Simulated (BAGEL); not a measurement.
# HF/3-21G (density fitting with cc-pvqz-jkfit) run of BCl3 (boron trichloride)

What is the energy change on altering one bond length of BCl3 (boron trichloride) at HF/3-21G (density fitting with cc-pvqz-jkfit)? 

Program for the calculation: BAGEL 1.2.2.

**What is known from experiment.**

Boron trichloride is a planar, trigonal molecule (D₃h) in which three equal B–Cl σ bonds are supplemented by π donation from chlorine into the otherwise empty boron p orbital.

The bond length from gas electron diffraction is 1.742 Å [6]. An older compiled value, 1.72 ± 0.01 Å [5], is short against the modern distance of about 1.74 Å, and the diffraction value is to be preferred. Being averaged over vibration, the latter exceeds the equilibrium distance by some thousandths of an ångström, which matters at the precision quoted.

The π system and the chlorine lone pairs appear in compiled ultraviolet photoelectron data for the gas. The first ionisation, from the in-plane lone-pair orbital 1a₂′, has an adiabatic energy of 11.64 ± 0.02 eV and a vertical energy of 11.73 ± 0.01 eV [4]. For the band assigned to 1e″, the out-of-plane lone pairs, the corresponding energies are 12.19 ± 0.04 and 12.39 ± 0.02 eV [4]; this assignment is disputed, and another study gives the band to the in-plane orbital 3e′. The π-bonding orbital 1a₂″ follows at 14.22 ± 0.02 eV adiabatic and 14.42 ± 0.01 eV vertical [4]. The vertical energies are the ones to set beside a calculation that keeps the cation at the neutral geometry; the adiabatic ones call for a relaxed cation.

The strength of the bonds is reflected in the enthalpy of formation of the gas from the elements, compiled as −96.5 kcal/mol at 298 K [1, 2]. The value of −403.76 kJ/mol in another reference work [3] is the same figure in other units, so the three entries are best counted as one.

Sources

[1] a printed reference work, on thermochemical data for barium, beryllium, bismuth, boron compounds
[2] a printed reference work, on standard thermodynamic properties of inorganic and organic compounds
[3] a printed reference work, on standard thermodynamic data of inorganic and organic substances
[4] a printed reference work, on ultraviolet photoelectron ionization energies of small molecules
[5] a printed reference work, on bond lengths and angles of inorganic molecules
[6] a printed reference work, on gas-phase structures of small inorganic molecules

The runs below aren't set against these values.

### Step 1. The molecule

BCl3 has 4 atoms, charge 0, and is taken as a singlet. SMILES: `ClB(Cl)Cl`. The shape is that of a PBE0-D4/def2-TZVP optimisation.

Bond lengths: Cl1–B2 1.737 Å, B2–Cl3 1.737 Å, B2–Cl4 1.737 Å. Angles: Cl1–B2–Cl3 120.0°, Cl1–B2–Cl4 120.0°, Cl3–B2–Cl4 120.0°.

### Step 2. The energy at HF/3-21G (density fitting with cc-pvqz-jkfit)

File calc.json:

```json
{ "bagel": [

{
  "title": "molecule",
  "basis": "3-21g",
  "df_basis": "cc-pvqz-jkfit",
  "angstrom": "true",
  "geometry": [
    { "atom": "Cl", "xyz": [   -0.257920,    0.516440,    1.638340 ] },
    { "atom": "B", "xyz": [    0.000000,    0.000000,   -0.000010 ] },
    { "atom": "Cl", "xyz": [    0.942010,   -1.423060,   -0.324000 ] },
    { "atom": "Cl", "xyz": [   -0.684100,    0.906610,   -1.314320 ] }
  ]
},
{
  "title": "hf"
},
{
  "title": "print",
  "file": "orbitals.molden",
  "orbitals": "true"
}

]}
```

On the command line:

```sh
$ BAGEL_NUM_THREADS=1 BAGEL calc.json > calc.out
```

Standard output:

```text
* using 1 threads per process

  ===============================================================
  ===============================================================

  *** Geometry ***

  { "atom" : "Cl", "xyz" : [     -0.487398,      0.975930,      3.096014 ] },
  { "atom" : "B", "xyz" : [      0.000000,      0.000000,     -0.000019 ] },
  { "atom" : "Cl", "xyz" : [      1.780141,     -2.689194,     -0.612271 ] },
  { "atom" : "Cl", "xyz" : [     -1.292762,      1.713245,     -2.483705 ] },

  Number of auxiliary basis functions:      550

  Since a DF basis is specified, we compute 2- and 3-index integrals:
    o Being stored without compression. Storage requirement is 0.010 GB

  Number of basis functions:       48
  Number of electrons      :       56

    * METHOD: MOLECULE                             0.20

  *** RHF ***

  === Nuclear Repulsion ===
   230.1731617545

      * DIIS with orbital gradients will be used.

  === RHF iteration (3-21g) ===
      0      -1396.44790273          0.01482458           0.06
      1      -1396.51538019          0.00754447           0.05
      2      -1396.53102743          0.00081459           0.05
      3      -1396.53140846          0.00004935           0.05
      4      -1396.53141063          0.00001533           0.06
      5      -1396.53141081          0.00000278           0.06
      6      -1396.53141081          0.00000067           0.06
      7      -1396.53141081          0.00000009           0.06
      8      -1396.53141081          0.00000001           0.06
    * SCF iteration converged.

    * Permanent dipole moment:
           (    0.000015,    -0.000029,     0.000050) a.u.

    * METHOD: HF                                   0.59

    * METHOD: PRINT                                0.00

  ===============================================================
```

It took 0.97 s on 1 thread of Arm Neoverse V2, shared host; peak memory 0.084 GiB.

### Step 3. The distorted shape, same level

File input.json:

```json
{ "bagel": [

{
  "title": "molecule",
  "basis": "3-21g",
  "df_basis": "cc-pvqz-jkfit",
  "angstrom": true,
  "geometry": [
    { "atom": "Cl", "xyz": [      -0.567430,       1.136180,       3.604396 ] },
    { "atom": "B", "xyz": [       0.000000,       0.000000,      -0.000010 ] },
    { "atom": "Cl", "xyz": [       0.942010,      -1.423060,      -0.324000 ] },
    { "atom": "Cl", "xyz": [      -0.684100,       0.906610,      -1.314320 ] }
  ]
},

{
  "title": "hf"
},

{
  "title": "print",
  "file": "orbitals.molden",
  "orbitals": true
}

]}
```

On the command line:

```sh
$ BAGEL_NUM_THREADS=1 BAGEL input.json > input.out
```

Standard output:

```text
* using 1 threads per process

  ===============================================================
  ===============================================================

  *** Geometry ***

  { "atom" : "Cl", "xyz" : [     -1.072287,      2.147069,      6.811321 ] },
  { "atom" : "B", "xyz" : [      0.000000,      0.000000,     -0.000019 ] },
  { "atom" : "Cl", "xyz" : [      1.780141,     -2.689194,     -0.612271 ] },
  { "atom" : "Cl", "xyz" : [     -1.292762,      1.713245,     -2.483705 ] },

  Number of auxiliary basis functions:      550

  Since a DF basis is specified, we compute 2- and 3-index integrals:
    o Being stored without compression. Storage requirement is 0.010 GB

  Number of basis functions:       48
  Number of electrons      :       56

    * METHOD: MOLECULE                             0.19

  *** RHF ***

  === Nuclear Repulsion ===
   176.4868823356

      * DIIS with orbital gradients will be used.

  === RHF iteration (3-21g) ===
      0      -1396.12407205          0.01828767           0.06
      1      -1394.88084425          0.05819332           0.05
      2      -1396.28146968          0.00441039           0.05
      3      -1396.30735800          0.00215651           0.05
      4      -1396.31305987          0.00147660           0.05
      5      -1396.31511395          0.00080025           0.05
      6      -1396.31540328          0.00033261           0.05
      7      -1396.31547422          0.00005102           0.05
      8      -1396.31547621          0.00001180           0.05
      9      -1396.31547631          0.00000208           0.05
     10      -1396.31547631          0.00000076           0.05
     11      -1396.31547631          0.00000017           0.05
     12      -1396.31547631          0.00000006           0.05
     13      -1396.31547631          0.00000001           0.05
     14      -1396.31547631          0.00000001           0.05
    * SCF iteration converged.

    * Permanent dipole moment:
           (   -0.535111,     1.071478,     3.399275) a.u.

    * METHOD: HF                                   0.90

    * METHOD: PRINT                                0.00

  ===============================================================
```

Wall time 1.3 s (1 thread of Arm Neoverse V2, shared host); peak memory 0.084 GiB.

### Step 4. Results

Level: HF/3-21G (density fitting with cc-pvqz-jkfit).

| quantity | value |
| --- | --- |
| first shape: total energy | -1396.53141 Eh |
| first shape: dipole moment | 0.00 D |
| first shape: HOMO energy | -12.92 eV |
| first shape: LUMO energy | 1.56 eV |
| first shape: HOMO–LUMO gap | 14.47 eV |
| distorted shape: total energy | -1396.31548 Eh |
| distorted shape: dipole moment | 9.16 D |
| distorted shape: HOMO energy | -8.99 eV |
| distorted shape: LUMO energy | -3.39 eV |
| distorted shape: HOMO–LUMO gap | 5.60 eV |
| energy change with the Cl1–B2 bond stretched from 1.737 to 3.822 Å | 5.876 eV |

**Reading.** With the Cl1–B2 bond stretched from 1.737 to 3.822 Å the energy rises by 5.88 eV (136 kcal/mol). The first shape isn't relaxed at this level, so the change isn't measured from a minimum. A restricted reference can't describe the breaking bond well at this length.
